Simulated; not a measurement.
**Si2 (disilicon): levels of theory compared**

Aim: a comparison of 6 runs (U-r2SCAN0/3-21G, U-wB97M-V/6-31G, UBLYP/6-31G, UHSE06/3-21G, UCCSDT(Q)/6-31G, UCCSD/6-31G) of Si2 (disilicon). 

The calculation is run with an electronic-structure code.

65 further runs of the same task are left out: 32 that didn't finish, 33 set aside as unsound or not needed.

**What is known from experiment.**

Disilicon, Si₂: bond, vibration and ionisation of the free molecule

Si₂ has a triplet ground state, X ³Σg⁻, in which a filled σ orbital and two unpaired electrons in the bonding π orbitals together make up roughly a double bond. Reference works put its equilibrium length at 2.24 Å [2], 2.245 Å [3] and 2.25 Å [4], which agree within rounding. The harmonic frequency ωe of the same state is compiled as 510.9 cm⁻¹ [2] and 511.0 cm⁻¹ [4], from spectroscopic data.

The strength of the bond is less settled: the compiled dissociation energies are 314 kJ/mol [5] and 78.1 kcal/mol [6], the second being higher by about 13 kJ/mol. It also lies above the usual value of about 310 kJ/mol, to which the first is close. A dissociation energy taken at zero kelvin, from the lowest vibrational level to ground-state atoms, is smaller than the well depth from a calculation without spin-orbit coupling by about 7 kJ/mol, of which zero-point motion makes up about 3 and the spin-orbit lowering of the two atoms about 4.

Removing one electron from the dimer takes 7.92 eV, a compiled first ionisation potential [1].

Two excited states are represented by compiled frequencies from electronic absorption of matrix-isolated molecules. The D ³Πu state has ωe = 530 cm⁻¹, for silicon vapour trapped in neon or argon [7], slightly above the ground-state frequency. The H ³Σu⁻ state has only 260 cm⁻¹, at 14 K in a matrix where silane had been photolysed [7], which points to a much softer bond.

Sources

[1] a printed reference work, on ionic radii, ionisation potentials and electron affinities
[2] a printed reference work, on molecular orbitals and spectroscopic parameters of dimers
[3] a printed reference work, on spectroscopic constants of diatomic molecules
[4] a printed reference work, on spectroscopic constants of diatomic molecules
[5] a printed reference work, on melting points, boiling points and bond dissociation energies
[6] a printed reference work, on polar covalent bond energies of small molecules
[7] a printed reference work, on spectra of matrix-isolated diatomic molecules

The runs below aren't set against these values.

## Step 1: The structure to begin with

Si2 has 2 atoms, charge 0, and is taken as a triplet. SMILES: `[Si]=[Si]`. The Si2–Si1 distance was set to 3.261 Å, away from the relaxed value.

Bond lengths: Si1–Si2 3.261 Å.

## Step 2: A single-point energy at U-r2SCAN0/3-21G (run 1)

File in.yaml:

```yaml
crystal:
  periodic: [false, false, false]
  atoms:
    - {symbol: Si, position_ang: [0.000000, 0.000000, -1.087090]}
    - {symbol: Si, position_ang: [0.000000, 0.000000, 2.174210]}
basis:
  gaussian: {orbitals: 3-21G.json}
hamiltonian: {xc: {name: r2SCAN0}}
magnetization: {spin_polarized: true, initial_magnetization: 2}
accuracy: high
```

The basis set 3-21G is read from a file made from the Basis Set Exchange's data (not shown).

On the command line:

```sh
$ dft run in.yaml --threads 1 --pin off --max-ram 2610MiB --events-out events.jsonl --progress --plain --runs-dir runs
```

Standard output:

```text
Warning: RAYON_NUM_THREADS=1 ignored (pool sized by the plan → 1); use --threads N
Functional definition: r2SCAN0
  name "r2SCAN0"
  parameter a = 0.25
  parameter k0 = 0.174
  parameter k1 = 0.065
  parameter a1 = 4.9479
  exchange = (1 - a)*r2scan_x(k0 = k0, k1 = k1, a1 = a1) + a*exact_x
  correlation = r2scan_c
528 factors; integrals over basis functions are off by at most 3.9e-9 eV
mean field evaluation 1: about -15663.9267 eV, gradient 1.4e0 eV
mean field evaluation 2: about -15663.9548 eV, gradient 3.9e-1 eV
mean field evaluation 4: about -15663.9561 eV, gradient 1.2e-1 eV
mean field evaluation 8: about -15663.9563 eV, gradient 6.1e-3 eV
mean field evaluation 16: about -15663.9563 eV, gradient 1.6e-6 eV
mean field evaluation 32: about -15664.0101 eV, gradient 6.8e-2 eV
mean field evaluation 64: about -15663.6783 eV, gradient 2.1e-4 eV
mean field evaluation 96: about -15663.8437 eV, gradient 4.8e-2 eV
mean field -15664.01799060 eV, -575.6420437018 hartree, gradient 1.7e-8 eV, S^2 2.200317; 10 other end points of the search recorded, 0 dependent functions left out
reference -15664.01799217 eV, -575.6420437594 hartree; 15, 13 occupied and 11, 13 virtual orbitals, 528 factors
Total energy: -15664.01799217 eV, -575.6420437594 hartree
```

Wall time 56 s (1 thread of Arm Neoverse V1, shared host); peak memory 0.19 GiB.

## Step 3: The energy at U-wB97M-V/6-31G (run 2)

File molecule.yaml:

```yaml
crystal:
  periodic: [false, false, false]
  atoms:
    - {symbol: Si, position_ang: [0.000000, 0.000000, -1.087090]}
    - {symbol: Si, position_ang: [0.000000, 0.000000, 2.174210]}
basis:
  gaussian:
    orbitals: 6-31G
magnetization:
  spin_polarized: true
  initial_magnetization: 2
hamiltonian:
  xc: {name: wB97M-V}
accuracy: high
```

On the command line:

```sh
$ dft run molecule.yaml --threads 1 --pin off --max-ram 2610MiB --events-out events.jsonl --progress --plain --runs-dir runs
```

Standard output:

```text
Warning: RAYON_NUM_THREADS=1 ignored (pool sized by the plan → 1); use --threads N
Functional definition: wB97M-V
  name "wB97M-V"
  parameter omega = 0.3/bohr
  parameter cx = 0.15
  parameter cx01 = 1.007
  parameter cx10 = 0.259
  parameter css00 = 0.443
  parameter css04 = -1.437
  parameter css10 = -4.535
  parameter css20 = -3.390
  parameter css43 = 4.278
  parameter cos00 = 1.000
  parameter cos10 = 1.358
  parameter cos20 = 2.924
  parameter cos21 = -8.812
  parameter cos60 = -1.390
  parameter cos61 = 9.142
  parameter b = 6.0
  parameter c = 0.01
  gx(w, u) = 1 - cx + cx01*u + cx10*w
  gss(w, u) = css00 + css04*u^4 + css10*w + css20*w^2 + css43*w^4*u^3
  gos(w, u) = cos00 + cos10*w + (cos20 + cos21*u)*w^2 + (cos60 + cos61*u)*w^6
  exchange = spin_sum(e_x_unif_sr(omega)*gx(b97_w, b97_u_x)) + cx*exact_x_sr(omega) + exact_x_lr(omega)
  correlation = spin_sum(e_c_pw_mod_same_spin*gss(b97_w, b97_u_same))
      + integral(e_c_pw_mod_opposite_spin*gos(b97_w_opposite, b97_u_opposite)) + vv10(b, c)
499 factors; integrals over basis functions are off by at most 3.5e-9 eV
195 factors; integrals over basis functions are off by at most 1.2e-9 eV
mean field evaluation 1: about -15746.6095 eV, gradient 1.3e0 eV
mean field evaluation 2: about -15746.6361 eV, gradient 3.3e-1 eV
mean field evaluation 4: about -15746.6403 eV, gradient 4.1e-2 eV
mean field evaluation 8: about -15746.6403 eV, gradient 1.3e-4 eV
mean field evaluation 16: about -15746.6403 eV, gradient 1.1e-6 eV
mean field evaluation 32: about -15746.8975 eV, gradient 6.8e-5 eV
mean field evaluation 64: about -15746.4003 eV, gradient 2.9e0 eV
mean field -15746.89746325 eV, -578.6878081441 hartree, gradient 1.8e-8 eV, S^2 2.000303; 7 other end points of the search recorded, 0 dependent functions left out
reference -15746.89746589 eV, -578.6878082410 hartree; 15, 13 occupied and 11, 13 virtual orbitals, 499 factors
Total energy: -15746.89746589 eV, -578.6878082410 hartree
```

Run time: 38 s. Hardware: 1 thread of Arm Neoverse V1, shared host; peak memory 0.4 GiB.

## Step 4: A single-point energy at UBLYP/6-31G (run 3)

File molecule.yaml:

```yaml
crystal:
  periodic: [false, false, false]
  atoms:
    - {symbol: Si, position_ang: [0.000000, 0.000000, -1.087090]}
    - {symbol: Si, position_ang: [0.000000, 0.000000, 2.174210]}
basis:
  gaussian: {orbitals: 6-31G}
magnetization: {spin_polarized: true, initial_magnetization: 2}
hamiltonian: {xc: {name: BLYP}}
accuracy: high
```

On the command line:

```sh
$ dft run molecule.yaml --threads 1 --pin off --max-ram 2610MiB --events-out events.jsonl --progress --plain --runs-dir runs
```

Standard output:

```text
Warning: RAYON_NUM_THREADS=1 ignored (pool sized by the plan → 1); use --threads N
Functional definition: BLYP
  name "BLYP"
  parameter beta = 0.0042
  parameter a = 0.04918
  parameter b = 0.132
  parameter c = 0.2533
  parameter d = 0.349
  exchange = b88_x(beta = beta)
  correlation = lyp_c(a = a, b = b, c = c, d = d)
499 factors; integrals over basis functions are off by at most 3.5e-9 eV
mean field evaluation 1: about -15748.7782 eV, gradient 2.7e0 eV
mean field evaluation 2: about -15748.8527 eV, gradient 1.5e0 eV
mean field evaluation 4: about -15748.8756 eV, gradient 4.9e-2 eV
mean field evaluation 8: about -15748.8756 eV, gradient 7.0e-5 eV
mean field evaluation 16: about -15748.3381 eV, gradient 9.9e-1 eV
mean field evaluation 32: about -15748.1337 eV, gradient 7.3e-3 eV
mean field evaluation 64: about -15748.2355 eV, gradient 4.2e-1 eV
mean field evaluation 96: about -15748.1408 eV, gradient 6.3e0 eV
mean field evaluation 128: about -15748.6689 eV, gradient 8.5e-1 eV
mean field evaluation 160: about -15748.1204 eV, gradient 3.1e0 eV
mean field -15748.87561392 eV, -578.7605038401 hartree, gradient 1.6e-8 eV, S^2 2.000524; 22 other end points of the search recorded, 0 dependent functions left out
reference -15748.87565117 eV, -578.7605052093 hartree; 15, 13 occupied and 11, 13 virtual orbitals, 499 factors
Total energy: -15748.87565117 eV, -578.7605052093 hartree
```

Wall time 11 s (1 thread of Arm Neoverse V1, shared host); peak memory 0.11 GiB.

Runs 4 to 5 aren't shown in full; the table further down has their settings and results.

## Step 5: A single-point energy at UCCSD/6-31G (run 6)

File molecule.yaml:

```yaml
crystal:
  periodic: [false, false, false]
  atoms:
    - {symbol: Si, position_ang: [0.000000, 0.000000, -1.087090]}
    - {symbol: Si, position_ang: [0.000000, 0.000000, 2.174210]}
basis:
  gaussian:
    orbitals: 6-31G
correlation:
  method: ccsd
  frozen_orbitals: {Si: 5}
accuracy: high
magnetization:
  spin_polarized: true
  initial_magnetization: 2
scf:
  omitted_lower_state_checks: [cluster_reference, increment]
```

On the command line:

```sh
$ dft run molecule.yaml --threads 1 --pin off --max-ram 2610MiB --events-out events.jsonl --progress --plain --runs-dir runs
```

Standard output:

```text
Warning: RAYON_NUM_THREADS=1 ignored (pool sized by the plan → 1); use --threads N
[... 32 lines left out ...]
10 core orbitals not correlated: weight in the atoms' cores, before any rotation towards them, 1.000 or more for the frozen orbitals, at most 0.000 for the correlated occupied ones
[... 64 lines left out ...]
Total energy: -15720.56333999 eV, -577.7200469640 hartree
Checks for a lower state left out: cluster_reference, increment
```

Wall time 4.5 s (1 thread of Arm Neoverse V1, shared host).

## Step 6: Overview of the runs

```
run            level  frozen core orbitals  energy (Eh)   ⟨S²⟩  wall time
  1  U-r2SCAN0/3-21G                     –  -575.642044  2.200       56 s
  2  U-wB97M-V/6-31G                     –  -578.687808  2.000       38 s
  3      UBLYP/6-31G                     –  -578.760505  2.001       11 s
  4     UHSE06/3-21G                     –  -575.479660  2.001       17 s
  5  UCCSDT(Q)/6-31G                    10  -577.730063  2.978      8.1 s
  6      UCCSD/6-31G                    10  -577.720047  2.978      4.5 s
```

## Step 7: Summary of results

```
                                           quantity          value
                                run 6: total energy  -577.72005 Eh
run 6: correlation energy (10 core orbitals frozen)      -67.9 mEh
           run 6: ⟨S²⟩ of the reference determinant          2.978
                               run 6: T1 diagnostic          0.093
```

Totals of different functionals can't be ranked against each other. Spin contamination of the reference: run 5 ⟨S²⟩ = 2.98, run 6 ⟨S²⟩ = 2.98, run 1 ⟨S²⟩ = 2.20. Where it is this large, the reference is a mixture of spin states, and values that rest on it are in doubt. All runs together took 2.2 min, the longest 56 s.
